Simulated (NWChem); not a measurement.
**Cl2 (chlorine): PBE/aug-cc-pVTZ**

Wanted: energy and forces of Cl2 (chlorine). 

The calculation is run with NWChem 7.3.0.

2 further runs of the same task are left out: 2 set aside as unsound or not needed. Runs told in other sessions of the task aren't counted.

## (1) The system as given

Cl2 has 2 atoms, charge 0, and is taken as a singlet. As SMILES, `ClCl`. The shape is that of a PBE0-D4/def2-TZVP optimisation.

Bond lengths: Cl1–Cl2 1.982 Å.

## (2) Energy and forces at PBE/aug-cc-pVTZ

The input, test.nw:

```
start test
memory 2200 mb

geometry noautosym nocenter noautoz
   Cl     0.845690    -0.281600     0.433600
   Cl    -0.845690     0.281600    -0.433600
end

basis spherical bse
   * library aug-cc-pVTZ
end

dft
   xc xpbe96 cpbe96
   grid fine
   convergence energy 1e-08
   iterations 100
   mulliken
   print medium
end

task dft gradient
```

Run with:

```
$ nwchem test.nw > test.out
```

**Question.** What will come out? Wanted: total energy; dipole moment; HOMO energy; LUMO energy; HOMO–LUMO gap; largest force on an atom.

Computed results:

At PBE/aug-cc-pVTZ:

```
                quantity          value
            total energy  -920.03417 Eh
           dipole moment         0.00 D
             HOMO energy       -7.30 eV
             LUMO energy       -4.18 eV
           HOMO–LUMO gap        3.12 eV
largest force on an atom     0.748 eV/Å
```

The run may have ended on a state above the lowest. The largest force is 0.75 eV/Å: the shape isn't a stationary point for this species at this level. The SCF solution is unstable: a lower one exists.

**Sources of the measured values.**

Molecular chlorine, $\mathrm{Cl_2}$: measured properties

Chlorine is a diatomic gas under ordinary conditions. The values below are compiled ones from reference works and describe the gaseous molecule.

Spectroscopy gives an equilibrium bond length of $0.1989\ \mathrm{nm}$ [7]. Another compilation has $1.99\ \text{Å}$ [2], and an old value from band spectra is $1.98\ \text{Å}$ [8]. The harmonic constant of the stretching vibration is listed as $559.7\ \mathrm{cm^{-1}}$ [2]. An older spectroscopic value of $564.9\ \mathrm{cm^{-1}}$ [7] is doubtful, since it lies above the usual harmonic constant of about $560\ \mathrm{cm^{-1}}$, and the observed fundamental is lower still.

The spectroscopic dissociation energy $D_0$ is $2.481\ \mathrm{eV}$ [7]. The bond dissociation energy at $298\ \mathrm{K}$, from thermochemical data, is $58.2\ \mathrm{kcal/mol}$ [5], or about $2.5\ \mathrm{eV}$; the same figure is also tabulated simply as the bond energy [6]. The value at $298\ \mathrm{K}$ is expected to exceed $D_0$ by about $0.04\ \mathrm{eV}$, because it includes the thermal enthalpy of the atoms and the molecule. A static calculation without spin-orbit coupling should give a well deeper than $D_0$ by roughly $0.1\ \mathrm{eV}$, about one third of it from zero-point energy and the rest from the spin-orbit lowering of the two free atoms.

The first ionization energy is given as $11.48 \pm 0.01\ \mathrm{eV}$ [1] and as $11.50\ \mathrm{eV}$ [2]. For the electron affinity there are two older values, $2.44\ \mathrm{eV}$ [13] and $2.5\ \mathrm{eV}$ [12]. Both are close to the accepted adiabatic affinity of about $2.4\ \mathrm{eV}$; the vertical affinity is much smaller, as the bond lengthens considerably in the anion.

The mean polarizability volume is $4.50\ \text{Å}^3$ from molar refraction [11]. Other compiled values are $4.6 \times 10^{-30}\ \mathrm{m^3}$ [10] and an older $46.1 \times 10^{-25}\ \mathrm{cm^3}$ [9], which agree with each other at about $4.6\ \text{Å}^3$.

The molar heat capacity of the gas at constant pressure is $34.13\ \mathrm{J\,K^{-1}\,mol^{-1}}$ at $288.15\ \mathrm{K}$ and $1\ \mathrm{atm}$ [4]. At constant volume it is $6.01\ \mathrm{cal\,K^{-1}\,mol^{-1}}$ at room temperature [3], slightly below the usual value of roughly $6.1$ in the same unit.

Sources

[1] a printed reference work, on ionization potentials of molecular species
[2] a printed reference work, on atomic polarizabilities and spectroscopic constants of diatomic molecules
[3] a printed reference work, on kinetic theory and specific heats of gases
[4] a printed reference work, on heat capacities of gases and energy equipartition
[5] a printed reference work, on bond dissociation energies of gaseous molecules
[6] a printed reference work, on lone pairs, electronegativity and diatomic bond energies
[7] a printed reference work, on molecular spectroscopy data for small molecules
[8] a printed reference work, on interatomic potentials and constants of diatomic molecules
[9] a printed reference work, on high-pressure gas chromatography with supercritical mobile phases
[10] a printed reference work, on induced dipole interactions and molecular polarizabilities
[11] a printed reference work, on dipole moments and polarizabilities of small molecules
[12] a printed reference work, on ionization and excitation processes in gas plasmas
[13] a printed reference work, on molecular dipole moments, polarizabilities and electron affinities

The NWChem run behind this (2 atoms in its input) took 28 s (wall time) on one thread of Intel Xeon 6975P-C (Granite Rapids). The host was shared with other jobs, which can slow a run.
